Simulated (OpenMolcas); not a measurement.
# SiH3 (silyl radical): a chain of runs

Aim: the energy (ROHF/3-21G), then the energy (CASSCF(3,3)/3-21G), then a single-point energy (CASPT2(3,3)/3-21G), then a single-point energy (SC-NEVPT2(3,3)/3-21G), then the energy (MRCI(3,3)/3-21G) of SiH3 (silyl radical). 

The results are computed with OpenMolcas 26.06.

1 further run of the same task is left out (set aside as unsound or not needed).

**Experimental background.**

The silyl radical is a pyramid of $C_{3v}$ symmetry with three Si–H bonds and an unpaired electron in a silicon orbital of mixed 3s and 3p character; the values below are compiled ones from reference works. The 3p part of that orbital appears in ESR of the radical isolated in krypton, where the $^{29}\mathrm{Si}$ anisotropic coupling constant $B$ has a magnitude of $24$ G [5]. The isotropic $^{1}\mathrm{H}$ coupling of the matrix-trapped radical is $8.1$ G [6]. In krypton the radical rotates, and the observed $g_\perp = 2.005$ and $g_\parallel = 2.007$ [5] are motional averages, not the principal values of a fixed molecule.

The pyramid inverts through a planar form, and its umbrella mode $\nu_2$ ($A_1$) lies at $727.9\ \mathrm{cm^{-1}}$ in the gas [4]. This is an anharmonic interval in a double-well potential, so a harmonic frequency computed at the pyramidal minimum should lie above it.

For the energy of the bonds, the enthalpy of formation of the gas at $298$ K is given as $205.4 \pm 13$ kJ/mol [1] and as $200.4 \pm 2.5$ kJ/mol [2], which agree within their uncertainties. The $\mathrm{H_2Si{-}H}$ dissociation energy is listed as $268$ kJ/mol [3], which is low against the usual value of about $290$ kJ/mol and is doubtful as a benchmark. Adding an electron to the half-filled orbital releases $1.406$ eV, the electron affinity [3].

Sources

[1] a printed reference work, on heats of formation of free radicals
[2] a printed reference work, on enthalpies of formation of free radicals
[3] a printed reference work, on structure and properties of AH3 type molecules
[4] a printed reference work, on vibrational frequencies of pyramidal XH3 molecules
[5] a printed reference work, on ESR of matrix-isolated Group IV hydride radicals
[6] a printed reference work, on EPR hyperfine couplings of small inorganic radicals

This is context; the session makes no direct comparison.

## 1. The structure to begin with

The species is SiH3 (4 atoms), meant as a doublet with charge 0. SMILES: `[SiH3]`. The Si1–H3 distance was set to 1.811 Å, away from the relaxed value.

Bond lengths: Si1–H2 1.449 Å, Si1–H4 1.448 Å. Angles: H2–Si1–H4 115.4°. A long bond or contact: Si1–H3 1.811 Å.

## 2. A single-point energy at ROHF/3-21G (run 1)

input.xyz

```xyz
4

Si     0.306931     0.326743    -0.154707
H      0.687481     1.007423     1.066023
H     -0.194960    -1.401590     0.043390
H     -0.498339     1.104353    -1.073557
```

step1.inp

```
* H3Si Hartree-Fock
&GATEWAY
BasLib = $CurrDir
Coord = input.xyz
Basis = 3-21G
Group = NoSym
&SEWARD
&SCF
UHF
Spin = 2
Scramble = 0.25
PrOrbitals = 1 1
&RASSCF
FileOrb = $Project.UnaOrb
Spin = 2
Nactel = 1 0 0
Inactive = 8
Ras2 = 1
OutOrbitals = Canonical
OrbListing = Nothing
```

The basis set 3-21G is read from a file made from the Basis Set Exchange's data (not shown).

Run with:

```
$ export MOLCAS_MEM=1860
$ pymolcas step1.inp > step1.log
```

What it wrote:

```text
--- Start Module: gateway ---
[...]
--- Stop Module: gateway /rc=_RC_ALL_IS_WELL_ ---
[...]
      Basis functions           19
[...]
--- Start Module: scf ---
[...]
       Convergence after  13 Iterations
[...]
::    Total SCF energy                               -289.0544034931
[...]
      Total spin, S                                     0.5065223878
[...]
--- Stop Module: scf /rc=_RC_ALL_IS_WELL_ ---
--- Start Module: rasscf ---
[...]
      Number of active orbitals                  1
[...]
      Spin quantum number                      0.5
[...]
      Active orbitals                            1
[...]
      Number of CSFs                             1
[...]
      Number of root(s) required                 1
[...]
      Convergence after  8 iterations
[...]
      printout of CI-coefficients larger than  0.05 for root  1
      energy=    -289.053033
      conf/sym  1     Coeff  Weight
             1  u   1.00000 1.00000
      Natural orbitals and occupation numbers for root  1
      sym 1:   1.000000
      ************************************************************************************************************************
      *                                                    Final results                                                     *
[...]
::    RASSCF root number  1 Total energy:   -289.05303323
[...]
      Total electronic charge=   17.000000
      Total            charge=   -0.000000
[...]
      Dipole Moment (debye):
      Origin of the operator (angstrom)=    0.2768    0.3180   -0.1385
                   X=  5.3569E-02               Y=  5.4396E-01               Z= -3.6177E-03           Total=  5.4660E-01
      Quadrupole Moment (debye*angstrom):
[...]
--- Stop Module: rasscf /rc=_RC_ALL_IS_WELL_ ---
[...]
```

Run time: 2.6 s. Hardware: 1 thread of Intel Xeon Platinum 8375C at 2.90GHz (Ice Lake), shared host; peak memory 0.37 GiB.

## 3. The energy at CASSCF(3,3)/3-21G (run 2)

input.xyz is that of step 2.

step2.input

```
* H3Si CASSCF
>>> EXPORT MOLCAS_PRINT=2

&GATEWAY
  BASLIB = $CurrDir
  COORD = input.xyz
  BASIS = 3-21G
  GROUP = NoSym

&SEWARD

&RASSCF
  FILEORB = $CurrDir/step1.RasOrb
  SPIN = 2
  NACTEL = 3 0 0
  INACTIVE = 7
  RAS2 = 3
  ORBLISTING = Nothing
```

The basis set 3-21G is read from a file made from the Basis Set Exchange's data (not shown).

Run with:

```
$ export MOLCAS_MEM=1860
$ pymolcas step2.input > step2.log
```

What it wrote:

```text
--- Start Module: gateway ---
[...]
--- Stop Module: gateway /rc=_RC_ALL_IS_WELL_ ---
--- Start Module: seward ---
[...]
      Basis functions           19
--- Stop Module: seward /rc=_RC_ALL_IS_WELL_ ---
--- Start Module: rasscf ---
[...]
      Number of active orbitals                  3
[...]
      Spin quantum number                      0.5
[...]
      Active orbitals                            3
[...]
      Number of CSFs                             8
[...]
      Number of root(s) required                 1
[...]
      Convergence after 11 iterations
[...]
      printout of CI-coefficients larger than  0.05 for root  1
      energy=    -289.075442
      conf/sym  111     Coeff  Weight
             1  2u0   0.98561 0.97142
             8  0u2   0.15356 0.02358
      Natural orbitals and occupation numbers for root  1
      sym 1:   1.946447   1.000018   0.053535
      ************************************************************************************************************************
      *                                                    Final results                                                     *
[...]
::    RASSCF root number  1 Total energy:   -289.07544167
[...]
      Total electronic charge=   17.000000
      Total            charge=   -0.000000
[...]
      Dipole Moment (debye):
      Origin of the operator (angstrom)=    0.2768    0.3180   -0.1385
                   X=  2.2566E-02               Y=  2.8688E-01               Z=  1.5512E-03           Total=  2.8778E-01
      Quadrupole Moment (debye*angstrom):
[...]
--- Stop Module: rasscf /rc=_RC_ALL_IS_WELL_ ---
[...]
```

Wall time 1.8 s (1 thread of Intel Xeon Platinum 8375C at 2.90GHz (Ice Lake), shared host); peak memory 0.37 GiB.

## 4. A single-point energy at CASPT2(3,3)/3-21G (run 3)

input.xyz is that of step 3.

step3.input

```
&GATEWAY
BasLib=$CurrDir
Coord=input.xyz
Basis=3-21G
Group=NoSym
&SEWARD
&RASSCF
FileOrb=$CurrDir/step2.RasOrb
Spin=2
Nactel=3 0 0
Inactive=7
Ras2=3
OrbListing=Nothing
&CASPT2
Imaginary=0.1
Frozen=5
```

The basis set 3-21G is read from a file made from the Basis Set Exchange's data (not shown).

Run with:

```
$ export MOLCAS_MEM=1860
$ pymolcas step3.input > step3.log
```

What it wrote:

```text
--- Start Module: gateway ---
[...]
--- Stop Module: gateway /rc=_RC_ALL_IS_WELL_ ---
[...]
      Basis functions           19
[...]
--- Start Module: rasscf ---
[...]
      Number of active orbitals                  3
[...]
      Spin quantum number                      0.5
[...]
      Active orbitals                            3
[...]
      Number of CSFs                             8
[...]
      Number of root(s) required                 1
[...]
      Convergence after  4 iterations
[...]
      printout of CI-coefficients larger than  0.05 for root  1
      energy=    -289.075442
      conf/sym  111     Coeff  Weight
             1  2u0   0.98561 0.97142
             8  0u2   0.15356 0.02358
      Natural orbitals and occupation numbers for root  1
      sym 1:   1.946447   1.000018   0.053535
      ************************************************************************************************************************
      *                                                    Final results                                                     *
[...]
::    RASSCF root number  1 Total energy:   -289.07544167
[...]
      Total electronic charge=   17.000000
      Total            charge=   -0.000000
[...]
      Dipole Moment (debye):
      Origin of the operator (angstrom)=    0.2768    0.3180   -0.1385
                   X=  2.2565E-02               Y=  2.8690E-01               Z=  1.5529E-03           Total=  2.8779E-01
      Quadrupole Moment (debye*angstrom):
[...]
--- Stop Module: rasscf /rc=_RC_ALL_IS_WELL_ ---
--- Start Module: caspt2 ---
[...]
 ###    WARNING: User changed nr of frozen orbitals.                         ###
 ###############################################################################
[...]
      E2 (Variational):          -0.0393682755
      Total energy:            -289.1148099489
[...]
      Reference weight:           0.98066
[...]
::    CASPT2 Root  1     Total energy:   -289.11480995
[...]
--- Stop Module: caspt2 /rc=_RC_ALL_IS_WELL_ ---
[...]
```

Run time: 2 s. Hardware: 1 thread of Intel Xeon Platinum 8375C at 2.90GHz (Ice Lake), shared host; peak memory 0.37 GiB.

## 5. A single-point energy at SC-NEVPT2(3,3)/3-21G (run 4)

input.xyz is that of step 4.

step4.inp

```
* H3Si NEVPT2

&GATEWAY
 BASLIB=$CurrDir
 COORD=input.xyz
 BASIS=3-21G
 GROUP=NoSym

&SEWARD

&RASSCF
 FILEORB=$CurrDir/step2.RasOrb
 SPIN=2
 NACTEL=3 0 0
 INACTIVE=7
 RAS2=3
 ORBLISTING=Nothing

&CASPT2
 SC-NEVPT2
 FROZEN=5
```

The basis set 3-21G is read from a file made from the Basis Set Exchange's data (not shown).

Run with:

```
$ export MOLCAS_MEM=1860
$ pymolcas step4.inp > step4.log
```

What it wrote:

```text
--- Start Module: gateway ---
[...]
--- Stop Module: gateway /rc=_RC_ALL_IS_WELL_ ---
[...]
      Basis functions           19
[...]
--- Start Module: rasscf ---
[...]
      Number of active orbitals                  3
[...]
      Spin quantum number                      0.5
[...]
      Active orbitals                            3
[...]
      Number of CSFs                             8
[...]
      Number of root(s) required                 1
[...]
      Convergence after  4 iterations
[...]
      printout of CI-coefficients larger than  0.05 for root  1
      energy=    -289.075442
      conf/sym  111     Coeff  Weight
             1  2u0   0.98561 0.97142
             8  0u2   0.15356 0.02358
      Natural orbitals and occupation numbers for root  1
      sym 1:   1.946447   1.000018   0.053535
      ************************************************************************************************************************
      *                                                    Final results                                                     *
[...]
::    RASSCF root number  1 Total energy:   -289.07544167
[...]
      Total electronic charge=   17.000000
      Total            charge=   -0.000000
[...]
      Dipole Moment (debye):
      Origin of the operator (angstrom)=    0.2768    0.3180   -0.1385
                   X=  2.2565E-02               Y=  2.8690E-01               Z=  1.5529E-03           Total=  2.8779E-01
      Quadrupole Moment (debye*angstrom):
[...]
--- Stop Module: rasscf /rc=_RC_ALL_IS_WELL_ ---
--- Start Module: caspt2 ---
[...]
 ###    WARNING: User changed nr of frozen orbitals.                         ###
 ###############################################################################
[...]
      E2 (Variational):          -0.0389002995
[...]
      E2 (Variational):          -0.0387971147
      Total energy:            -289.1142387882
[...]
      Reference weight:           0.98091
[...]
::    SC-NEVPT2 Root  1     Total energy:   -289.11423879
[...]
--- Stop Module: caspt2 /rc=_RC_ALL_IS_WELL_ ---
[...]
```

It took 1.8 s on 1 thread of Intel Xeon Platinum 8375C at 2.90GHz (Ice Lake), shared host; peak memory 0.37 GiB.

## 6. A single-point energy at MRCI(3,3)/3-21G (run 5)

input.xyz is that of step 5.

step5.input

```
* H3Si MRCI

&GATEWAY
  BASLIB
  $CurrDir
  COORD
  input.xyz
  BASIS
  3-21G
  GROUP
  NoSym

&SEWARD

&RASSCF
  FILEORB
  $CurrDir/step2.RasOrb
  SPIN
  2
  NACTEL
  3 0 0
  INACTIVE
  7
  RAS2
  3
  ORBLISTING
  Nothing

&MOTRA
  LUMORB
  FROZEN
  5

&GUGA
  ELECTRONS
  7
  SPIN
  2
  INACTIVE
  2
  ACTIVE
  3
  CIALL
  1

&MRCI
  SDCI
```

The basis set 3-21G is read from a file made from the Basis Set Exchange's data (not shown).

Run with:

```
$ export MOLCAS_MEM=1860
$ pymolcas step5.input > step5.log
```

What it wrote:

```text
--- Start Module: gateway ---
[...]
--- Stop Module: gateway /rc=_RC_ALL_IS_WELL_ ---
[...]
      Basis functions           19
[...]
      Number of active orbitals                  3
[...]
      Spin quantum number                      0.5
[...]
      Active orbitals                            3
[...]
      Number of CSFs                             8
[...]
      Number of root(s) required                 1
[...]
      Convergence after  4 iterations
[...]
      printout of CI-coefficients larger than  0.05 for root  1
      energy=    -289.075442
      conf/sym  111     Coeff  Weight
             1  2u0   0.98561 0.97142
             8  0u2   0.15356 0.02358
      Natural orbitals and occupation numbers for root  1
      sym 1:   1.946447   1.000018   0.053535
      ************************************************************************************************************************
      *                                                    Final results                                                     *
[...]
::    RASSCF root number  1 Total energy:   -289.07544167
[...]
      Dipole Moment (debye):
      Origin of the operator (angstrom)=    0.2768    0.3180   -0.1385
                   X=  2.2565E-02               Y=  2.8690E-01               Z=  1.5529E-03           Total=  2.8779E-01
      Quadrupole Moment (debye*angstrom):
[...]
      *** WARNING: Default frozen orbitals is overwritten by user input.
      *** Default values:   2
[...]
--- Start Module: guga ---
[...]
--- Stop Module: guga /rc=_RC_ALL_IS_WELL_ ---
--- Start Module: mrci ---
[...]
       (But an ACPF correction will be computed)
       USE THE DEFAULT ACPF G-VALUE GFAC=  0.28571428571428570
[...]
                      CI ENERGY:  -289.12892260
[...]
                ACPF CORRECTION:    -0.00151648
[...]
      Total electronic charge=   17.000000
      Total            charge=    0.000000
[...]
     ACPF CORRECTION:     -0.00151648
[...]
  CI State   1     Total energy:   -289.12892260     QDav:     -0.00214742     QACPF:     -0.00151648
[...]
--- Stop Module: mrci /rc=_RC_ALL_IS_WELL_ ---
[...]
```

It took 1.9 s on 1 thread of Intel Xeon Platinum 8375C at 2.90GHz (Ice Lake), shared host; peak memory 0.37 GiB.

## 7. Summary of results

| quantity | value |
| --- | --- |
| run 1, ROHF/3-21G: total energy | -289.05303 Eh |
| run 1, ROHF/3-21G: dipole moment | 0.55 D |
| run 2, CASSCF(3,3)/3-21G: total energy | -289.07544 Eh |
| run 2, CASSCF(3,3)/3-21G: dipole moment (CASSCF density) | 0.29 D |
| run 3, CASPT2(3,3)/3-21G: total energy | -289.11481 Eh |
| run 3, CASPT2(3,3)/3-21G: dipole moment (CASSCF density) | 0.29 D |
| run 4, SC-NEVPT2(3,3)/3-21G: total energy | -289.11424 Eh |
| run 4, SC-NEVPT2(3,3)/3-21G: dipole moment (CASSCF density) | 0.29 D |
| run 5, MRCI(3,3)/3-21G: total energy | -289.12892 Eh |
| run 5, MRCI(3,3)/3-21G: dipole moment (CASSCF density) | 0.29 D |

Mulliken charges (run 2, CASSCF(3,3)/3-21G) run from -0.16 on H2 to +0.41 on Si1. Mulliken charges (run 3, CASPT2(3,3)/3-21G) of the CASSCF density run from -0.16 on H2 to +0.41 on Si1.
